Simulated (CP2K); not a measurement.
# PBE/TZV2P-MOLOPT-PBE-GTH (core potential) run of SiH3Br (SMILES [SiH3]Br)

What is the vertical ionisation energy of SiH3Br at PBE/TZV2P-MOLOPT-PBE-GTH (core potential)? 

The calculation is run with CP2K 2026.2.

3 further runs of the same task are left out: 1 that didn't finish, 2 set aside as unsound or not needed.

**What is known from experiment.**

All values here refer to gaseous SiH₃Br and are taken from reference compilations.

Microwave spectroscopy gives the Si–Br bond length. One compilation lists 2.210 Å [4]; another lists 2.209 Å [3], an old value that is labelled as an equilibrium length but is probably an effective one. An effective length includes zero-point motion and would normally exceed the minimum-energy distance by a few thousandths of an ångström, more than the difference between the two entries.

Four of the molecule's six fundamentals, all from vibrational spectroscopy, are given here. The two Si–H stretches nearly coincide, with the symmetric ν₁ (a₁) at 2200 cm⁻¹ and the degenerate ν₄ (e) at 2196 cm⁻¹ [2]. The symmetric SiH₃ deformation ν₂ (a₁) lies at 930 cm⁻¹, and the Si–Br stretch ν₃ (a₁) at 430 cm⁻¹ [2]. These are observed transitions, not harmonic frequencies. Anharmonicity matters most for the Si–H stretches, whose harmonic wavenumbers lie higher by roughly 80 cm⁻¹, far more than the separation of ν₁ and ν₄.

Gas-phase measurement of the electric dipole moment gives a total of 1.33 ± 0.03 D [1].

Photoelectron spectroscopy of the gas gives a Si 2p binding energy of 108.0 eV [5], quoted as one energy for the 2p level as a whole.

Sources

[1] a printed reference work, on gas-phase electric dipole moments of inorganic molecules
[2] a printed reference work, on vibrational frequencies of small polyatomic molecules
[3] a printed reference work, on microwave rotational spectra and molecular bond lengths
[4] a printed reference work, on gas-phase molecular structures of inorganic molecules
[5] a printed reference work, on core-level binding energies from photoelectron spectroscopy

The runs below aren't set against these values.

### Step 1. The structure to begin with

The species is SiH3Br (5 atoms), meant as a singlet with charge 0. SMILES: `[SiH3]Br`. The coordinates come from a PBE0-D4/def2-TZVP relaxation.

Bond lengths: Si1–Br2 2.219 Å, Si1–H3 1.481 Å, Si1–H4 1.481 Å, Si1–H5 1.481 Å. Angles: Br2–Si1–H3 108.4°, Br2–Si1–H4 108.4°, Br2–Si1–H5 108.4°, H3–Si1–H4 110.5°, H3–Si1–H5 110.5°, H4–Si1–H5 110.5°.

### Step 2. The energy at PBE/TZV2P-MOLOPT-PBE-GTH (core potential)

mol.inp reads:

```
&GLOBAL
  PROJECT_NAME mol
  RUN_TYPE ENERGY
  PRINT_LEVEL MEDIUM
&END GLOBAL

&FORCE_EVAL
  METHOD QS
  &DFT
    BASIS_SET_FILE_NAME BASIS_MOLOPT_UZH
    POTENTIAL_FILE_NAME POTENTIAL_UZH
    # Quickstep
    &QS
      METHOD GPW
      EPS_DEFAULT 1.0E-10
    &END QS
    # real-space grids
    &MGRID
      CUTOFF 400
      REL_CUTOFF 50
      NGRIDS 4
    &END MGRID
    # no periodic images
    &POISSON
      PERIODIC NONE
      POISSON_SOLVER MULTIPOLE
    &END POISSON
    &SCF
      SCF_GUESS ATOMIC
      EPS_SCF 1.0E-06
      MAX_SCF 100
      ADDED_MOS 3
      &DIAGONALIZATION
        ALGORITHM STANDARD
      &END DIAGONALIZATION
      &MIXING
        METHOD DIRECT_P_MIXING
        ALPHA 0.4
      &END MIXING
    &END SCF
    # functional
    &XC
      &XC_FUNCTIONAL PBE
      &END XC_FUNCTIONAL
    &END XC
    # extra output
    &PRINT
      &MOMENTS
        PERIODIC F
        REFERENCE COM
        MAX_MOMENT 1
      &END MOMENTS
      &MO ON
        ENERGIES T
        OCCUPATION_NUMBERS T
        NDIGITS 6
        &EACH
          QS_SCF 0
        &END EACH
        ADD_LAST NUMERIC
      &END MO
      &HIRSHFELD OFF
      &END HIRSHFELD
    &END PRINT
  &END DFT
  &SUBSYS
    # box in angstrom
    &CELL
      ABC 9.9 9.2 9.3
      PERIODIC NONE
    &END CELL
    &COORD
      SCALED T
      Si   0.44528737   0.46510815   0.50042903
      Br   0.64735202   0.38236576   0.56349032
      H    0.35264798   0.44757880   0.62420000
      H    0.39699141   0.37951576   0.37580000
      H    0.45861162   0.62048424   0.46146237
    &END COORD
    &KIND Si
      BASIS_SET TZV2P-MOLOPT-PBE-GTH-q4
      POTENTIAL GTH-PBE-q4
    &END KIND
    &KIND Br
      BASIS_SET TZV2P-MOLOPT-PBE-GTH-q7
      POTENTIAL GTH-PBE-q7
    &END KIND
    &KIND H
      BASIS_SET TZV2P-MOLOPT-PBE-GTH-q1
      POTENTIAL GTH-PBE-q1
    &END KIND
  &END SUBSYS
&END FORCE_EVAL
```

Run with:

```bash
$ OMP_NUM_THREADS=1 cp2k.psmp mol.inp > mol.out
```

Log:

```text
CP2K| version string:                                       CP2K version 2026.2
[...]
 GLOBAL| Method name                                                        CP2K
[...]
 GLOBAL| Run type                                                         ENERGY
[...]
 DFT| Spin restricted Kohn-Sham (RKS) calculation                            RKS
 DFT| Multiplicity                                                             1
[...]
 DFT| Charge                                                                   0
[...]
 FUNCTIONAL| PBE:
 QS| Method:                                                                 GPW
[...]
 QS| Density cutoff [a.u.]:                                                200.0
[...]
 QS| Relative density cutoff [a.u.]:                                        25.0
[...]
                             - Atoms:                                          5
[...]
                             - Spherical basis functions:                    100
[...]
 Number of electrons:                                                         14
[...]
     1 P_Mix/Diag. 0.40E+00    0.9     0.68362119       -18.8890054765 -1.89E+01
[...]
    13 DIIS/Diag.  0.61E-06    0.9     0.00000030       -19.1401686576 -5.35E-12
  *** SCF run converged in    13 steps ***
[...]
  Overlap energy of the core charge distribution:               0.00000003296977
  Self energy of the core charge distribution:                -42.09829544395249
  Core Hamiltonian energy:                                      9.82513440887885
  Hartree energy:                                              17.98422886263872
  Exchange-correlation energy:                                 -4.85123651815285
  Total energy:                                               -19.14016865761800
[...]
                     Mulliken Population Analysis
 #  Atom  Element  Kind  Atomic population                           Net charge
       1     Si       1          3.497536                              0.502464
       2     Br       2          7.275391                             -0.275391
       3     H        3          1.076193                             -0.076193
       4     H        3          1.076020                             -0.076020
       5     H        3          1.074860                             -0.074860
 # Total charge                             14.000000                 -0.000000
[...]
  Dipole moment [Debye]
    X= -0.1089989E+01 Y=  0.4276192E+00 Z= -0.3245614E+00  Total=      1.2150206
 ENERGY| Total FORCE_EVAL ( QS ) energy [hartree]            -19.140168657617998
[...]
```

It took 13 s on 1 thread of Arm Neoverse V2, shared host; peak memory 0.72 GiB.

### Step 3. The doublet cation

molecule.xyz reads:

```xyz
5

Si    -0.147420     0.056100    -0.043220
Br     1.853020    -0.705130     0.543250
H     -1.064550    -0.105170     1.107850
H     -0.625550    -0.731350    -1.202270
H     -0.015510     1.485560    -0.405610
```

mol.inp reads:

```
&GLOBAL
  PROJECT mol
  RUN_TYPE ENERGY
  PRINT_LEVEL MEDIUM
&END

&FORCE_EVAL
  METHOD QUICKSTEP
  &DFT
    BASIS_SET_FILE_NAME BASIS_MOLOPT_UZH
    POTENTIAL_FILE_NAME POTENTIAL_UZH
    CHARGE 1
    MULTIPLICITY 2
    LSD T
    ! Quickstep
    &QS
      METHOD GPW
      EPS_DEFAULT 1.0E-10
    &END
    ! plane-wave cutoff in Ry
    &MGRID
      CUTOFF 400
      REL_CUTOFF 50
      NGRIDS 4
    &END
    ! cluster boundary conditions
    &POISSON
      PERIODIC NONE
      POISSON_SOLVER MULTIPOLE
    &END
    ! self-consistent field
    &SCF
      SCF_GUESS ATOMIC
      EPS_SCF 1.0E-06
      MAX_SCF 40
      &OT ON
        MINIMIZER CG
        PRECONDITIONER FULL_SINGLE_INVERSE
        LINESEARCH 3PNT
      &END
      &OUTER_SCF
        EPS_SCF 1.0E-06
        MAX_SCF 10
      &END
    &END
    &XC
      &XC_FUNCTIONAL PBE
      &END
    &END
    &PRINT
      &MOMENTS
        PERIODIC F
        REFERENCE COM
        MAX_MOMENT 1
      &END
      &MO_CUBES
        NLUMO 1
        NHOMO -1
        WRITE_CUBE F
      &END
      &HIRSHFELD OFF
      &END
    &END
  &END
  &SUBSYS
    &CELL
      ABC [angstrom] 9.9 9.2 9.3
      PERIODIC NONE
    &END
    &TOPOLOGY
      COORD_FILE_NAME molecule.xyz
      COORD_FILE_FORMAT XYZ
      &CENTER_COORDINATES
      &END
    &END
    &KIND Si
      BASIS_SET TZV2P-MOLOPT-PBE-GTH-q4
      POTENTIAL GTH-PBE-q4
    &END
    &KIND Br
      BASIS_SET TZV2P-MOLOPT-PBE-GTH-q7
      POTENTIAL GTH-PBE-q7
    &END
    &KIND H
      BASIS_SET TZV2P-MOLOPT-PBE-GTH-q1
      POTENTIAL GTH-PBE-q1
    &END
  &END
&END
```

Run with:

```bash
$ OMP_NUM_THREADS=1 cp2k.psmp -i mol.inp > mol.out 2>&1
```

Log:

```text
CP2K| version string:                                       CP2K version 2026.2
[...]
 GLOBAL| Method name                                                        CP2K
[...]
 GLOBAL| Run type                                                         ENERGY
[...]
 DFT| Spin unrestricted (spin-polarized) Kohn-Sham calculation               UKS
 DFT| Multiplicity                                                             2
[...]
 DFT| Charge                                                                   1
[...]
 FUNCTIONAL| PBE:
 QS| Method:                                                                 GPW
[...]
 QS| Density cutoff [a.u.]:                                                200.0
[...]
 QS| Relative density cutoff [a.u.]:                                        25.0
[...]
                             - Atoms:                                          5
[...]
                             - Spherical basis functions:                    100
[...]
 Number of electrons:                                                          7
[...]
     1 OT CG       0.64E-01    1.4     0.04922865       -17.8768155847 -1.79E+01
[...]
     3 OT CG       0.20E+00    1.6     0.00000054       -18.7518768786 -2.08E-10
  *** SCF run converged in     3 steps ***
[...]
  Overlap energy of the core charge distribution:               0.00000003296977
  Self energy of the core charge distribution:                -42.09829544395249
  Core Hamiltonian energy:                                      9.58228734139345
  Hartree energy:                                              18.30784618276343
  Exchange-correlation energy:                                 -4.54371499180505
  Total energy:                                               -18.75187687863089
[...]
                     Mulliken Population Analysis
 #  Atom  Element  Kind  Atomic population (alpha,beta) Net charge  Spin moment
       1     Si       1         1.709815     1.655165     0.635019     0.054650
       2     Br       2         3.701610     2.998205     0.300185     0.703405
       3     H        3         0.516344     0.476482     0.007174     0.039863
       4     H        3         0.554727     0.397037     0.048236     0.157690
       5     H        3         0.517503     0.473110     0.009386     0.044393
 # Total charge and spin        7.000000     6.000000     1.000000     1.000000
[...]
  Dipole moment [Debye]
    X= -0.3090416E+01 Y=  0.9502134E+00 Z= -0.1175339E+01  Total=      3.4402027
[...]
 HOMO - LUMO gap [eV] :    0.032499
 ENERGY| Total FORCE_EVAL ( QS ) energy [hartree]            -18.751876878630888
[...]
```

Wall time 4.8 min (1 thread of Arm Neoverse V2, shared host); peak memory 0.92 GiB.

### Step 4. Results

Level: PBE/TZV2P-MOLOPT-PBE-GTH (core potential).

| quantity | value |
| --- | --- |
| singlet SiH3Br: total energy | -19.14017 Eh |
| singlet SiH3Br: dipole moment | 1.22 D |
| singlet SiH3Br: HOMO energy | -7.17 eV |
| singlet SiH3Br: LUMO energy | -1.25 eV |
| singlet SiH3Br: HOMO–LUMO gap | 5.92 eV |
| doublet cation: total energy | -18.75188 Eh |
| doublet cation: HOMO energy (highest over α and β) | -13.90 eV |
| doublet cation: LUMO energy (lowest over α and β) | -13.87 eV |
| doublet cation: ⟨S²⟩ | 0.753 |
| vertical ionisation energy (to the doublet cation) | 10.566 eV |

In words: Removing an electron at fixed nuclei costs 10.57 eV (1019 kJ/mol). The negative HOMO energy of the first species, 7.17 eV, lies 3.39 eV below that difference.
